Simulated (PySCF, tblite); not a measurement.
# SiH₃Br, a small molecule taken as a stand-in for a surface group (silyl): NMR shifts, core binding energies and electronic excitations

Aim: the NMR shifts, core binding energies and electronic excitations of `[SiH3]Br`.

Programs: tblite 0.8.0 and PySCF 2.14.0. All values are calculated, for the isolated system unless a continuum is named. Atoms count from 0, parts from 1.

**What is known from experiment.**

All values here refer to gaseous SiH₃Br and are taken from reference compilations.

Microwave spectroscopy gives the Si–Br bond length. One compilation lists 2.210 Å [4]; another lists 2.209 Å [3], an old value that is labelled as an equilibrium length but is probably an effective one. An effective length includes zero-point motion and would normally exceed the minimum-energy distance by a few thousandths of an ångström, more than the difference between the two entries.

Four of the molecule's six fundamentals, all from vibrational spectroscopy, are given here. The two Si–H stretches nearly coincide, with the symmetric ν₁ (a₁) at 2200 cm⁻¹ and the degenerate ν₄ (e) at 2196 cm⁻¹ [2]. The symmetric SiH₃ deformation ν₂ (a₁) lies at 930 cm⁻¹, and the Si–Br stretch ν₃ (a₁) at 430 cm⁻¹ [2]. These are observed transitions, not harmonic frequencies. Anharmonicity matters most for the Si–H stretches, whose harmonic wavenumbers lie higher by roughly 80 cm⁻¹, far more than the separation of ν₁ and ν₄.

Gas-phase measurement of the electric dipole moment gives a total of 1.33 ± 0.03 D [1].

Photoelectron spectroscopy of the gas gives a Si 2p binding energy of 108.0 eV [5], quoted as one energy for the 2p level as a whole.

Sources

[1] a printed reference work, on gas-phase electric dipole moments of inorganic molecules
[2] a printed reference work, on vibrational frequencies of small polyatomic molecules
[3] a printed reference work, on microwave rotational spectra and molecular bond lengths
[4] a printed reference work, on gas-phase molecular structures of inorganic molecules
[5] a printed reference work, on core-level binding energies from photoelectron spectroscopy

This is context; the session makes no direct comparison.

### 1 The system as given

5 atoms, charge 0, multiplicity 1; geometry: distance geometry start.

### 2 Geometry optimisation with GFN2-xTB

Job settings and geometry (Å):

```
{"job": {"kind": "relax", "xc": "GFN2-xTB", "basis": "xTB"}, "charge": 0, "multiplicity": 1}
Si    -0.176140     0.007492    -0.014537
Br     2.092410     0.088630    -0.014013
H     -0.762378     1.337884    -0.238574
H     -0.591906    -0.943182    -1.062986
H     -0.568611    -0.468260     1.342227
```

Method: GFN2-xTB geometry optimisation, gas phase.

The run is started by

```bash
OMP_NUM_THREADS=1 python cluster_run.py task.json out
```

This one command runs all jobs of the session in turn.

What it wrote:

```text
step      E/eV     max force
  0    -201.10499    0.883
  1    -201.12691    0.752
  2    -201.16120    0.472
  3    -201.16521    0.246
  4    -201.16911    0.203
  5    -201.17208    0.292
  6    -201.17562    0.269
  7    -201.17707    0.125
  8    -201.17744    0.039
  9    -201.17753    0.034
 10    -201.17767    0.050
 11    -201.17791    0.072
 12    -201.17816    0.064
 13    -201.17829    0.029
 14    -201.17831    0.007
```

Relaxation path:

```
step  energy from step 0 (eV)  largest force (eV/Å)
   0                   0.0000                0.8832
   1                  -0.0219                0.7522
   2                  -0.0562                0.4721
   3                  -0.0602                0.2463
   4                  -0.0641                0.2022
   5                  -0.0671                0.2915
   6                  -0.0706                0.2690
   7                  -0.0721                0.1252
   8                  -0.0725                0.0385
   9                  -0.0725                0.0337
  10                  -0.0727                0.0507
  11                  -0.0729                0.0721
  12                  -0.0732                0.0640
  13                  -0.0733                0.0293
  14                  -0.0733                0.0070
```

Close pairs (by a distance rule), those that changed most:

```
   bond  before (Å)  after (Å)  change (Å)
Si0–Br1       2.270      2.211      -0.059
 Si0–H4       1.490      1.453      -0.037
 Si0–H3       1.475      1.453      -0.022
 Si0–H2       1.471      1.453      -0.018
```

### 3 Geometry optimisation at PBE0-D3(BJ)/def2-SVP

Job settings and geometry (Å):

```
{"job": {"xc": "PBE0", "basis": "def2-SVP", "d3": "d3bj", "grid": 2, "kind": "geom", "shake": 0.01}, "charge": 0, "multiplicity": 1}
Si    -0.186584    -0.037632     0.008068
Br     1.994273     0.108457    -0.033246
H     -0.698865     1.335847    -0.262453
H     -0.528959    -0.944654    -1.054158
H     -0.554916    -0.498842     1.321084
```

What it wrote:

```text
step   0  E = -2864.65418351  max force = 0.020694
step   1  E = -2864.65739018  max force = 0.001767
step   2  E = -2864.65742670  max force = 0.000409
step   3  E = -2864.65742828  max force = 0.000104
optimisation converged
```

Run time: 10 s. Hardware: 1 thread of Arm Neoverse N1, shared host; peak memory 0.33 GiB.

Step by step:

```
step  energy from step 0 (eV)  largest force component (eV/Å)
   0                   0.0000                          1.0641
   1                  -0.0873                          0.0909
   2                  -0.0883                          0.0210
   3                  -0.0883                          0.0053
```

Distances of close pairs at the start and the end, largest changes first:

```
   bond  before (Å)  after (Å)  change (Å)
 Si0–H3       1.438      1.489      +0.051
 Si0–H4       1.440      1.489      +0.050
Si0–Br1       2.186      2.226      +0.039
 Si0–H2       1.491      1.489      -0.002
```

The next job starts from the end point, and lists it.

```
                         at the end point                 value
  point group (found at 0.08 Å tolerance)                   C3v
rotational constants (GHz, main isotopes)  83.995, 4.264, 4.264
                        dipole moment (D)                  1.38
```

### 4 Shielding tensors: PBE0/pcSseg-2

Job settings and geometry (Å):

```
{"job": {"kind": "nmr", "xc": "PBE0", "basis": "pcSseg-2"}, "charge": 0, "multiplicity": 1}
Si    -0.139349     0.047999     0.015969
Br     2.082400     0.178871     0.004795
H     -0.697205     1.403671    -0.244525
H     -0.566711    -0.899857    -1.050054
H     -0.581750    -0.444377     1.349876
```

With the program's defaults for keys left out, this is: GIAO PBE0/pcSseg-2 NMR shielding, non-relativistic, gas phase.

What it wrote:

```text
coarse grid: 21160 points
cycle   1  E = -2865.1021480454  dE = -1.346e+00  |g| = 9.322e-01  |ddm| = 1.715e+00
cycle   2  E = -2865.1098483179  dE = -7.700e-03  |g| = 5.569e-01  |ddm| = 2.870e-01
cycle   3  E = -2865.1223565216  dE = -1.251e-02  |g| = 9.293e-02  |ddm| = 1.645e-01
cycle   4  E = -2865.1229800676  dE = -6.235e-04  |g| = 1.304e-02  |ddm| = 4.345e-02
cycle   5  E = -2865.1230236383  dE = -4.357e-05  |g| = 1.518e-03  |ddm| = 1.125e-02
cycle   6  E = -2865.1230239542  dE = -3.159e-07  |g| = 6.746e-04  |ddm| = 1.490e-03
final grid: 41120 points
cycle   7  E = -2865.1230200098  dE =  3.096e-08  |g| = 9.152e-04  |ddm| = 1.274e-03
cycle   8  E = -2865.1230199459  dE =  6.391e-08  |g| = 1.187e-03  |ddm| = 1.396e-03
cycle   9  E = -2865.1230201506  dE = -2.046e-07  |g| = 3.601e-05  |ddm| = 7.103e-04
cycle  10  E = -2865.1230201510  dE = -3.897e-10  |g| = 1.729e-06  |ddm| = 4.169e-05
converged SCF energy = -2865.1230201510

GIAO shielding tensors (ppm)
atom      isotropic    diamagn.    paramagn.     s11        s22        s33       span
  0 Si     380.561     876.084    -495.523    349.844    350.042    441.796     91.952
  1 Br    2818.152    3124.346    -306.194   2784.050   2784.228   2886.177    102.127
  2 H       26.135      27.567      -1.431     22.147     23.993     32.266     10.119
  3 H       26.134      27.614      -1.480     22.150     23.993     32.261     10.111
  4 H       26.135      27.592      -1.458     22.151     23.993     32.260     10.109
```

It took 13 s on 1 thread of Arm Neoverse N1, shared host; peak memory 0.63 GiB.

The references, computed at this level on geometries of the same kind, shield at (ppm): 1H TMS 31.25, 29Si TMS 341.3, 79Br HBr 2592. Their shielding less the atom's gives the shift. The references are single molecules in the gas phase. Atoms listed in one row are averaged.

```
     atoms                         environment  σ (ppm)  δ (ppm)
H2, H3, H4  hydrogen on a silicon bonded to Br    26.13     5.11
       Si0           silicon bonded to Br, 3 H    380.6    -39.3
       Br1                bromine bonded to Si     2818     -226
```

The run also stored atomic charges by several schemes (e):

```
atoms  Mulliken    IAO  Hirshfeld  ESP fit
  Si0      0.67   0.59       0.31     0.07
  Br1     -0.33  -0.26      -0.11    -0.12
```

Mayer bond orders: Si0–Br1 0.97.

### 5 X-ray photoelectron lines: SCAN, X2C

Settings changed since step 4:

```diff
@@ -1,2 +1,2 @@
-{"job": {"kind": "nmr", "xc": "PBE0", "basis": "pcSseg-2"}, "charge": 0, "multiplicity": 1}
+{"job": {"kind": "xps", "holes": 5}, "charge": 0, "multiplicity": 1}
 Si    -0.139349     0.047999     0.015969
```

Method: delta-SCF UKS SCAN, pcX-2 on the ionised atom, pcseg-1 elsewhere, spin-free X2C.

What it wrote:

```text
ground state, core basis on atom 0 (Si), 102 functions
  cycle   1  E = -2890.60358656  |g| = 2.08e-01
  cycle   2  E = -2890.59796078  |g| = 2.40e-01
  cycle   3  E = -2890.61512861  |g| = 3.15e-02
  cycle   4  E = -2890.61548660  |g| = 8.77e-03
  cycle   5  E = -2890.61551433  |g| = 1.37e-03
  cycle   6  E = -2890.61551593  |g| = 4.22e-04
  E(ground) = -2890.74906912 Eh
hole in Si 2p of atom 0
  cycle   1  E = -2886.30689424  |g| = 1.23e+00
  cycle   2  E = -2886.01406663  |g| = 1.21e+00
  cycle   3  E = -2886.52117768  |g| = 3.76e-01
  cycle   4  E = -2886.62109360  |g| = 9.35e-02
  cycle   5  E = -2886.62694461  |g| = 1.39e-02
  cycle   6  E = -2886.62706116  |g| = 3.59e-03
  cycle   7  E = -2886.62706661  |g| = 9.94e-04
  cycle   8  E = -2886.62706725  |g| = 4.12e-04
  E(ion) = -2886.77031830 Eh   <S^2> = 0.7523   hole on atom = 1.002   binding energy = 108.267 eV
  2p3/2 = 107.999 eV   2p1/2 = 108.626 eV
```

It took 3.8 s on 1 thread of Arm Neoverse N1, shared host; peak memory 0.4 GiB.

The holes in one table. −ε is the ground-state orbital energy:

```
       hole  stands for                environment  ΔSCF (eV; 2p as the shell's mean)  −ε (eV)   ⟨S²⟩
Si2p on Si0         Si0  silicon bonded to Br, 3 H                             108.21     97.3  0.752
```

With the spin-orbit splitting: Si0 2p3/2 108.00, 2p1/2 108.63 eV. The table gives each 2p level as the mean over the whole 2p shell (two parts 2p3/2, one part 2p1/2), which differs a little from the single hole in the log.

### 6 Ultraviolet spectrum: CAM-B3LYP/def2-SVPD

Settings changed since step 5:

```diff
@@ -1,2 +1,2 @@
-{"job": {"kind": "xps", "holes": 5}, "charge": 0, "multiplicity": 1}
+{"job": {"kind": "uv", "xc": "CAM-B3LYP", "basis": "def2-SVPD", "nstates": 6, "ntriplets": 2, "ip": true}, "charge": 0, "multiplicity": 1}
 Si    -0.139349     0.047999     0.015969
```

Level: TDDFT CAM-B3LYP/def2-SVPD, vertical, gas phase, core orbitals frozen in the response.

What it wrote:

```text
coarse grid: 21160 points
cycle   1  E = -2865.1941069252  dE = -1.173e+00  |g| = 2.261e-01  |ddm| = 2.213e+00
cycle   2  E = -2865.2026341521  dE = -8.527e-03  |g| = 1.495e-01  |ddm| = 5.615e-01
cycle   3  E = -2865.2102663836  dE = -7.632e-03  |g| = 3.104e-02  |ddm| = 2.589e-01
cycle   4  E = -2865.2104250350  dE = -1.587e-04  |g| = 6.535e-03  |ddm| = 3.864e-02
cycle   5  E = -2865.2104331044  dE = -8.069e-06  |g| = 1.145e-03  |ddm| = 1.776e-02
final grid: 41120 points
cycle   6  E = -2865.2104110755  dE = -2.648e-07  |g| = 8.837e-04  |ddm| = 2.873e-03
cycle   7  E = -2865.2104111312  dE = -5.566e-08  |g| = 7.589e-04  |ddm| = 1.751e-03
cycle   8  E = -2865.2104111950  dE = -6.386e-08  |g| = 3.686e-05  |ddm| = 7.224e-04
cycle   9  E = -2865.2104111955  dE = -5.130e-10  |g| = 1.016e-05  |ddm| = 6.610e-05
converged SCF energy = -2865.2104111955

Static polarisability (au): isotropic 50.104, principal 44.919 44.922 60.470

Singlet excitations
state   eV       nm        f      main configurations
  1   6.6588    186.2   0.01966   H->L 0.86, H-1->L 0.08
  2   6.6588    186.2   0.01967   H-1->L 0.86, H->L 0.08
  3   7.8168    158.6   0.00310   H-1->L+1 0.93
  4   7.8170    158.6   0.00312   H->L+1 0.93
  5   8.1721    151.7   0.00000   H->L+2 0.47, H-1->L+3 0.46
  6   8.3721    148.1   0.00365   H-1->L+3 0.36, H->L+2 0.35, H-1->L+2 0.10

Triplet excitations (Tamm-Dancoff, eV): 6.2382 6.2383
Vertical ionisation energy (delta-SCF) = 11.0005 eV
```

Run time: 11 s. Hardware: 1 thread of Arm Neoverse N1, shared host; peak memory 0.4 GiB.

The orbitals next to the gap, with their largest atomic shares:

```
orbital      eV                        atoms
 HOMO−3  -12.12   Si0 40 %, H4 23 %, H3 19 %
 HOMO−2  -11.85   Br1 64 %, Si0 24 %, H2 4 %
 HOMO−1   -9.79   Br1 78 %, Si0 12 %, H4 6 %
   HOMO   -9.79   Br1 78 %, Si0 12 %, H2 6 %
   LUMO    0.37  Br1 37 %, Si0 34 %, H4 10 %
 LUMO+1    1.02   Si0 53 %, Br1 21 %, H2 8 %
 LUMO+2    1.86  Si0 51 %, Br1 15 %, H2 15 %
```

With each of the 6 states as a Gaussian band of 0.4 eV half-width at 1/e, the curve within the window shown has maxima at 186 nm (ε 1,600), 157 nm (ε 280) L/(mol cm). Beyond the last state computed it falls off for lack of states. The curve at chosen wavelengths:

(nm, ε (L/mol/cm)): (143, 87), (145, 129), (148, 183), (150, 209), (153, 244), (155, 266), (158, 277), (160, 259), (163, 201), (165, 161), (167, 138), (170, 173), (172, 264), (175, 518), (177, 754), (180, 1144), (182, 1372), (184, 1529), (187, 1585), (189, 1500), (192, 1239), (194, 1020), (197, 695), (199, 508), (202, 294), (204, 194)

Ground-state properties from the same run:

```
           property  computed
  dipole moment (D)      1.41
polarisability (Å³)      7.42
 HOMO–LUMO gap (eV)     10.17
      −ε(HOMO) (eV)      9.79
```

### 7 Summary of results

| quantity | value |
| --- | --- |
| point group | C3v |
| rotational constants (main isotopes) | 83.99, 4.26, 4.26 GHz |
| 1H shifts against TMS (PBE0/pcSseg-2, means over atoms taken as alike) | 5.11 ppm |
| 29Si shifts against TMS (PBE0/pcSseg-2) | -39.3 ppm |
| 79Br shifts against HBr (PBE0/pcSseg-2) | -226 ppm |
| Si2p binding energies, SCAN/pcX-2 | Si0 108.21 eV |
| lowest singlet (CAM-B3LYP/def2-SVPD) | 6.66 eV (186 nm), f = 0.020 |
| brightest single state of those computed | state 2, 6.66 eV, f = 0.020 |
| lowest triplet | 6.24 eV |
| vertical ionisation energy (ΔSCF) | 11.00 eV |

**Reading.** Relaxing lowered the energy by 0.088 eV in 3 steps; the close pair that moved most is Si0–H3, from 1.438 to 1.489 Å (PBE0/def2-SVP). No frequency check was run at this level, so the end point may be a saddle. At PBE0/pcSseg-2: The largest span, 102 ppm, is at Br1, where the paramagnetic term is -306 ppm. The first singlet state (HOMO→LUMO 0.86, HOMO−1→LUMO 0.08) lies at 6.66 eV and is weak; of the 6 states computed, the strongest absorption comes from states 1 to 2 together at 6.66 eV. The lowest triplet lies 0.42 eV below the lowest singlet (triplets in Tamm-Dancoff, singlets in full TDDFT). ΔSCF puts the ionisation energy at 11.00 eV, 1.21 eV above −ε(HOMO). Spin-orbit coupling is left out, which matters for shieldings and couplings at and beside the heavy atoms.
